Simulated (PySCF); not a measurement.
# QCISD(T)/STO-6G run of SiCl2 (SMILES Cl[Si]Cl)

What is the energy change on altering one bond length of SiCl2 at QCISD(T)/STO-6G? The job is set up through a Python script.

The results are computed with PySCF 2.14.0.

12 further runs of the same task are left out: 4 that didn't finish, 8 set aside as unsound or not needed.

**Experimental background.**

Dichlorosilylene is a bent triatomic molecule with a singlet ground state, ¹A₁. The properties below are for the gas and are quoted from reference works.

Spectroscopy gives a ground-state Si–Cl bond length r₀ of 2.068 Å and a Cl–Si–Cl angle of 101.5° [4]. The r₀ length includes zero-point motion and should exceed the equilibrium length of a static calculation by a few thousandths of an ångström. The symmetric stretch ν₁ lies at 521.6 cm⁻¹ and the bend ν₂ at 200.6 cm⁻¹ [4].

The origin T₀₀ of the transition from the ground state to the excited ¹B₁ state is at 30013.5 cm⁻¹ [4], about 3.7 eV. In the excited state the bond shortens to 2.032 Å and the angle opens to 123.4° [4]. Because the angle changes by 21.9°, a vertical excitation energy calculated at the ground-state geometry lies above T₀₀; the closer counterpart is the energy difference between the two relaxed states, corrected for their zero-point energies. Laser-induced fluorescence detects the molecule in silicon chloride or chlorine plasmas with excitation at 320 nm [5]. That photon energy is about 0.15 eV above the origin, so the wavelength does not mark the origin itself.

For the standard enthalpy of formation of the gas, one compilation lists −171 ± 3 kJ/mol from mass spectrometry, −167 kJ/mol from tensimetric work and −163 ± 2 kJ/mol from flow, static and equilibrium measurements [1]. Other compiled values are −169 ± 3 kJ/mol at 298 K [3] and −165.64 kJ/mol [2]. These values span 8 kJ/mol, and the stated error ranges of the two extremes do not overlap. They can expose a gross error in a calculated enthalpy but are not a fine test.

Sources

[1] a printed reference work, on structures and heats of formation of silylenes
[2] a printed reference work, on thermochemical and exergy tables of inorganic chemicals
[3] a printed reference work, on enthalpies of formation of free radicals
[4] a printed reference work, on spectroscopy of triatomic heavy carbene analogs
[5] a printed reference work, on laser-induced fluorescence detection of plasma species

This is context; the session makes no direct comparison.

## 1. Starting point

SiCl2: 3 atoms, total charge 0, spin state singlet. SMILES: `Cl[Si]Cl`. The shape is that of a PBE0-D4/def2-TZVP optimisation.

Bond lengths: Cl1–Si2 2.077 Å, Si2–Cl3 2.077 Å. Angles: Cl1–Si2–Cl3 101.3°.

## 2. The energy at QCISD(T)/STO-6G

run.py reads:

```python
from pyscf import gto, scf, cc

mol = gto.M(
    atom=[
    ('Cl', (0.293800, 1.603800, 0.338000)),
    ('Si', (-0.770100, -0.010400, -0.422000)),
    ('Cl', (0.476300, -1.593400, 0.084000)),
],
    spin=0,
    basis='sto-6g',
    verbose=3,
    max_memory=1860,
)

hf = scf.RHF(mol)
hf.conv_tol = 1e-10
hf.kernel()
if not hf.converged:
    hf = hf.newton().run(hf.mo_coeff, hf.mo_occ)

mycc = cc.QCISD(hf, frozen=15)
mycc.kernel()
e_t = mycc.qcisd_t()
e_final = mycc.e_tot + e_t
print('E = %.10f Eh' % e_final)
```

Started as:

```bash
$ OMP_NUM_THREADS=1 python run.py
```

The program printed:

```text
converged SCF energy = -1203.94036267243
E(QCISD) = -1203.991460799396  E_corr = -0.05109812696838695
QCISD(T) correction = -0.00197383800708088
E = -1203.9934346374 Eh
```

Run time: 0.98 s. Hardware: 1 thread of Arm Neoverse V2, shared host; peak memory 0.1 GiB.

## 3. The distorted shape at the same level

calc.py reads:

```python
from pyscf import gto, cc

mol = gto.M(
    atom='''
Cl    -0.703348     2.870235    -0.066811
Si    -1.767248     1.256035    -0.826811
Cl     0.476300    -1.593400     0.084000
''',
    verbose=3,
    basis='sto-6g',
    max_memory=1860,
    spin=0,
)

calc0 = mol.RHF()
calc0.conv_tol = 1e-10
calc0.kernel()
if not calc0.converged:
    calc0 = calc0.newton().run(calc0.mo_coeff, calc0.mo_occ)

mycc = cc.QCISD(calc0, frozen=15)
mycc.kernel()
e_t = mycc.qcisd_t()
e_final = mycc.e_tot + e_t
print(f'total energy: {e_final:.8f} hartree')
```

Started as:

```bash
$ OMP_NUM_THREADS=1 python calc.py
```

The program printed:

```text
converged SCF energy = -1203.74248122635
E(QCISD) = -1203.841130100747  E_corr = -0.09864887440122436
QCISD(T) correction = -0.00047658139323347
total energy: -1203.84160668 hartree
```

Run time: 1.2 s. Hardware: 1 thread of Arm Neoverse V2, shared host; peak memory 0.12 GiB.

## 4. Results

At QCISD(T)/STO-6G, 15 core orbitals frozen:

| quantity | value |
| --- | --- |
| first shape: total energy | -1203.99343 Eh |
| first shape: dipole moment (Hartree–Fock density) | 3.17 D |
| first shape: HOMO energy (Hartree–Fock orbitals) | -8.42 eV |
| first shape: LUMO energy (Hartree–Fock orbitals) | 3.68 eV |
| first shape: HOMO–LUMO gap (Hartree–Fock orbitals) | 12.11 eV |
| first shape: correlation energy (15 core orbitals frozen) | -53.1 mEh |
| first shape: (T) correction | -1.97 mEh |
| first shape: T1 diagnostic | 0.012 |
| distorted shape: total energy | -1203.84161 Eh |
| distorted shape: dipole moment (Hartree–Fock density) | 11.76 D |
| distorted shape: HOMO energy (Hartree–Fock orbitals) | -4.65 eV |
| distorted shape: LUMO energy (Hartree–Fock orbitals) | 0.67 eV |
| distorted shape: HOMO–LUMO gap (Hartree–Fock orbitals) | 5.32 eV |
| distorted shape: correlation energy (15 core orbitals frozen) | -99.1 mEh |
| distorted shape: (T) correction | -0.48 mEh |
| distorted shape: T1 diagnostic | 0.124 |
| energy change with the Si2–Cl3 bond stretched from 2.077 to 3.739 Å | 4.131 eV |

One bond (distorted shape) is far stretched, which a spin-restricted single reference describes badly; perturbation theory on it can break down and give far too much correlation. With the Si2–Cl3 bond stretched from 2.077 to 3.739 Å the energy rises by 4.13 eV (95 kcal/mol). The first shape isn't relaxed at this level, so the change isn't measured from a minimum. A restricted reference can't describe the breaking bond well at this length. The minimal basis adds a large error of its own. Mulliken charges (first shape) of the mean-field density run from -0.40 on Cl1 to +0.81 on Si2; they depend strongly on the basis. The triples (first shape) make up 3.7 % of the correlation energy. The T1 diagnostic (distorted shape) of 0.124 is above the customary mark for such species, so a single reference may not serve. Mulliken charges (distorted shape) of the mean-field density run from -0.69 on Cl3 to +0.99 on Si2; they depend strongly on the basis.
